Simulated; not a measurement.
## Li3Sb: a prediction, then the measurements

All numbers below come from DFT PBE, scalar-relativistic, plane waves, PAW.

Settings: cutoff 420 eV, Γ-centred mesh 8×8×8 on the computed 4-atom cell, Gaussian smearing of 0.02 eV; no spin polarisation.

Relaxed structure:

```cif
data_structure
_symmetry_space_group_name_H-M 'P 1'
_symmetry_Int_Tables_number 1
_cell_length_a 4.6332
_cell_length_b 4.6332
_cell_length_c 4.6332
_cell_angle_alpha 60.000
_cell_angle_beta 60.000
_cell_angle_gamma 60.000
_cell_volume 70.33
loop_
_atom_site_label
_atom_site_type_symbol
_atom_site_fract_x
_atom_site_fract_y
_atom_site_fract_z
_atom_site_occupancy
Li1 Li 0.25000 0.25000 0.25000 1
Li2 Li 0.75000 0.75000 0.75000 1
Li3 Li 0.50000 0.50000 0.50000 1
Sb1 Sb 0.00000 0.00000 0.00000 1
```

* Space group: Fm-3m (No. 225)
* Volume per atom: 17.58 Å³
* Formation energy from the elements' standard states (uncorrected): -0.644 eV/atom
* Kohn–Sham band gap: 0.71 eV, indirect from (-0.073, 0.000, 0.073) to X
* Orbital (Löwdin) character of the top 1 eV of the valence band: Sb 5p 90 %, unprojected 6 %
* Orbital (Löwdin) character of the lowest 1 eV of the conduction band: Li 2s 70 %, unprojected 18 %
* Electron masses at the edge by direction of the standard setting (m_e; one valley, along these axes only; no spin-orbit coupling): x: 0.79; y: 0.28; z: 0.28
* Hole masses at the edge by direction of the standard setting (m_e; one valley, along these axes only; no spin-orbit coupling): x: 0.25; y: 0.36; z: 0.25
* Bader charge by site (e): Li (2 in the cell) 0.83, Li (1 in the cell) 0.85, Sb (1 in the cell) -2.51

Spin-orbit coupling is left out, which matters for the bands of heavy elements.

**Against measurements.**

Measured lattice constant a of Li3Sb: 6.572 Å (a printed reference work (data compilation)). This calculation gives 6.552 Å (-0.3 %). The calculation is for 0 K without zero-point motion.

The cell was relaxed from a distorted copy of a database structure. Kohn–Sham gaps at this level usually fall short of measured ones. Löwdin shares on free-atom orbitals overweight diffuse shells in the empty bands.

Wall time of the runs with 4 atoms in the input, where recorded: PBE cell relaxation, 7.3 s; PBE single point, 30 s. They ran on one thread of Arm Neoverse V1. Launch command: `dft run input.yaml --threads 1 --pin off --max-ram 2048MiB --backend cpu --events-out ev --progress --plain --runs-dir out`. This isn't a like-for-like benchmark. The hosts were shared, and the program was a development build.
